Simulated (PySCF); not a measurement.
# GeH4 (SMILES [H][Ge]([H])([H])[H]): levels of theory compared

Wanted: a comparison of 4 runs (RPA/STO-6G, QCISD(T)/STO-6G, CISD/STO-6G, FCI/STO-6G) of GeH4. Input form: a Python script.

The results are computed with PySCF 2.14.0.

**What is known from experiment.**

All the values below are taken from reference works and serve as general checks on a calculation rather than fine tests.

The Ge-H bond length of the tetrahedral molecule is given as 1.5251 Å, from infrared and Raman spectroscopy [2], and as 1.527 Å [1]. The two differ by about 0.002 Å, so either can serve as the reference for a computed geometry.

The fundamentals from vibrational spectroscopy are ν1 (a1) at 2106 cm⁻¹, ν2 (e) at 930.9 cm⁻¹, ν3 (t2) at 2113.6 cm⁻¹ and ν4 (t2) at 819.3 cm⁻¹ [3]. The antisymmetric stretch is also listed at 2114 cm⁻¹ [1]. In these older values the two stretches lie about 8 cm⁻¹ apart; later high-resolution work puts them closer still, within roughly 1 cm⁻¹, so their order is a poor test of a harmonic calculation. Against a static calculation, zero-point motion lengthens the bond by roughly 0.01 Å, and anharmonicity lowers the stretching fundamentals by roughly 80 cm⁻¹ from their harmonic values.

Soft X-ray absorption shows Ge 3p excitation lines at 124.7 and 129.7 eV [4]. These compare with energies of core-excited states, not with ground-state orbital energies.

The ⁷³Ge NMR shift is −283.7 ppm relative to Me4Ge [5], probably measured in the liquid or in solution rather than in the gas, so it is only a rough guide for the free molecule; a computed counterpart needs the shielding of both molecules at the same level of theory.

Two energies call for caution. The proton affinity, for formation of GeH5⁺, is 166.2 kcal/mol from work of 1980 [6]; it is tied to the scale of its time, and the later scale is higher. The first ionisation potential is listed as 11.33 eV [6], an old onset value well above the adiabatic threshold of about 10.5 eV from later photoionisation work, and it is not a sound reference for an adiabatic calculation.

Sources

[1] a printed reference work, on XH stretching frequencies of simple hydrides
[2] a printed reference work, on gas-phase molecular structures, bond lengths and angles
[3] a printed reference work, on vibrational frequencies of small polyatomic molecules
[4] a printed reference work, on synchrotron absorption and photoionization spectroscopy of molecules
[5] a printed reference work, on NMR chemical shifts of germanium, tin and lead
[6] a printed reference work, on gas-phase ion energetics and ionization potentials

This is context; the session makes no direct comparison.

### 1 The system as given

GeH4 has 5 atoms, charge 0, and is taken as a singlet. SMILES: `[H][Ge]([H])([H])[H]`. The shape was changed from the relaxed one by the stated rule. At this shape the atoms don't form one bonded unit as the SMILES string has it.

Bond lengths: Ge1–H3 1.483 Å, Ge1–H4 1.482 Å, Ge1–H5 1.483 Å. Angles: H3–Ge1–H4 109.6°, H3–Ge1–H5 109.5°, H4–Ge1–H5 109.4°.

### 2 The energy at RPA/STO-6G (run 1)

Contents of start.xyz:

```xyz
5

Ge    -0.013512     0.022748    -1.778828
H      0.011480    -0.018150     1.481920
H      1.381268     0.032338    -2.282108
H     -0.721242     1.236258    -2.252228
H     -0.712522    -1.183962    -2.283188
```

Contents of run.py:

```python
from pyscf import gto, scf
from pyscf.gw.rpa import RPA

mol = gto.M(
    atom='start.xyz',
    basis='sto-6g',
    max_memory=1860,
    verbose=3,
)

mf = scf.RHF(mol)
mf.conv_tol = 1e-10
mf.kernel()
if not mf.converged:
    mf = mf.newton().run(mf.mo_coeff, mf.mo_occ)

rpa = RPA(mf, frozen=9)
rpa.kernel()
e_exx = mf.e_tot
e_tot = e_exx + rpa.e_corr
print('E(%s) = %.9f' % ('RPA', e_tot))
```

Run with:

```bash
$ OMP_NUM_THREADS=1 python run.py
```

Standard output:

```text
converged SCF energy = -2066.30327089925

WARN: Even tempered Gaussians are generated as DF auxbasis for  H Ge

E(RPA) = -2066.43035829473  E_corr = -0.127219889614597  E_hf = -2066.30313840511
E(RPA) = -2066.430490789
```

Run time: 1.9 s. Hardware: 1 thread of AMD EPYC 7R43 (Zen 3), shared host; peak memory 0.12 GiB.

### 3 A single-point energy at QCISD(T)/STO-6G (run 2)

Contents of input.py:

```python
from pyscf import gto, cc

mol = gto.M(
    atom=[
    ('Ge', (-0.013512, 0.022748, -1.778828)),
    ('H', (0.011480, -0.018150, 1.481920)),
    ('H', (1.381268, 0.032338, -2.282108)),
    ('H', (-0.721242, 1.236258, -2.252228)),
    ('H', (-0.712522, -1.183962, -2.283188)),
],
    spin=0,
    charge=0,
    verbose=3,
    basis='sto-6g',
    max_memory=1860,
)

mf = mol.RHF()
mf.conv_tol = 1e-10
mf.kernel()
if not mf.converged:
    mf = mf.newton().run(mf.mo_coeff, mf.mo_occ)

mycc = cc.QCISD(mf, frozen=9)
mycc.kernel()
e_t = mycc.qcisd_t()
etot = mycc.e_tot + e_t
print('E = %.10f Eh' % etot)
```

Run with:

```bash
$ OMP_NUM_THREADS=1 python input.py
```

Standard output:

```text
converged SCF energy = -2066.30327089925
E(QCISD) = -2066.508655054748  E_corr = -0.2053841554992142
QCISD(T) correction = -0.00359242469638097
E = -2066.5122474794 Eh
```

Wall time 1.9 s (1 thread of AMD EPYC 7R43 (Zen 3), shared host); peak memory 0.11 GiB.

Run 3 isn't shown in full; the table further down has it.

### 4 The energy at FCI/STO-6G (run 4)

Contents of calc.py:

```python
from pyscf import gto, scf, mcscf
from pyscf import fci

mol = gto.M(
    atom='''
Ge  -0.013512   0.022748  -1.778828
H    0.011480  -0.018150   1.481920
H    1.381268   0.032338  -2.282108
H   -0.721242   1.236258  -2.252228
H   -0.712522  -1.183962  -2.283188
''',
    max_memory=1860,
    spin=0,
    verbose=4,
    basis='sto-6g',
)

myscf = scf.RHF(mol)
myscf.conv_tol = 1e-10
myscf.kernel()
if not myscf.converged:
    myscf = myscf.newton().run(myscf.mo_coeff, myscf.mo_occ)

cas = mcscf.CASCI(myscf, myscf.mo_coeff.shape[-1] - 9, (mol.nelec[0] - 9, mol.nelec[1] - 9))  # full CI above the frozen core
cas.fcisolver = fci.direct_spin0.FCI(mol)  # even spin states alone
cas.kernel()
print('<S^2> = %.4f' % cas.fcisolver.spin_square(cas.ci, cas.ncas, cas.nelecas)[0])
energy = cas.e_tot
print('E(%s) = %.9f' % ('FCI', energy))
```

Run with:

```bash
$ OMP_NUM_THREADS=1 python calc.py
```

Standard output:

```text
PySCF version 2.14.0

[... 59 lines left out ...]
converged SCF energy = -2066.30327089925
[... 1 line left out ...]
******** <class 'pyscf.mcscf.casci.CASCI'> ********
CAS (9e+9e, 13o), ncore = 9, nvir = 0
natorb = False
canonicalization = True
sorting_mo_energy = False
******** <class 'pyscf.fci.direct_spin0.FCISolver'> ********
max. cycles = 100
conv_tol = 1e-10
davidson only = False
linear dependence = 1e-14
level shift = 0.001
max iter space = 12
nroots = 1
pspace_size = 400
spin = None
Density matrix diagonal elements [1.99317118 1.99732442 1.99732334 1.99984413 1.99984454 1.98786967
 1.9736017  1.97356731 1.26521169 0.73770309 0.02353072 0.02347184
 0.02753638]
CASCI converged
CASCI E = -2066.51210641978  E(CI) = -111.673659512673  S^2 = 0.0000000
<S^2> = 0.0000
E(FCI) = -2066.512106420
```

It took 7.5 s on 1 thread of AMD EPYC 7R43 (Zen 3), shared host; peak memory 0.23 GiB.

### 5 The series

```
run            level   energy (Eh)  dipole moment (D) of the reference  HOMO energy (eV)  LUMO energy (eV)  wall time
  1       RPA/STO-6G  -2066.430491                                1.42             -4.69              2.04      1.9 s
  2  QCISD(T)/STO-6G  -2066.512247                                1.42             -4.69              2.04      1.9 s
  3      CISD/STO-6G  -2066.490884                                1.42             -4.69              2.04      1.6 s
  4       FCI/STO-6G  -2066.512106                                1.42             -4.69              2.04      7.5 s
```

### 6 What came out

| quantity | value |
| --- | --- |
| run 4: total energy | -2066.51211 Eh |
| run 4: dipole moment (Hartree–Fock density) | 1.42 D |
| run 4: HOMO energy (Hartree–Fock orbitals) | -4.69 eV |
| run 4: LUMO energy (Hartree–Fock orbitals) | 2.04 eV |
| run 4: HOMO–LUMO gap (Hartree–Fock orbitals) | 6.73 eV |
| run 4: correlation energy (9 core orbitals frozen) | -208.8 mEh |

What this shows: Against full CI in this basis: QCISD(T) -0.1 mEh; CISD +21.2 mEh. All runs together took 13 s, the longest 7.5 s.
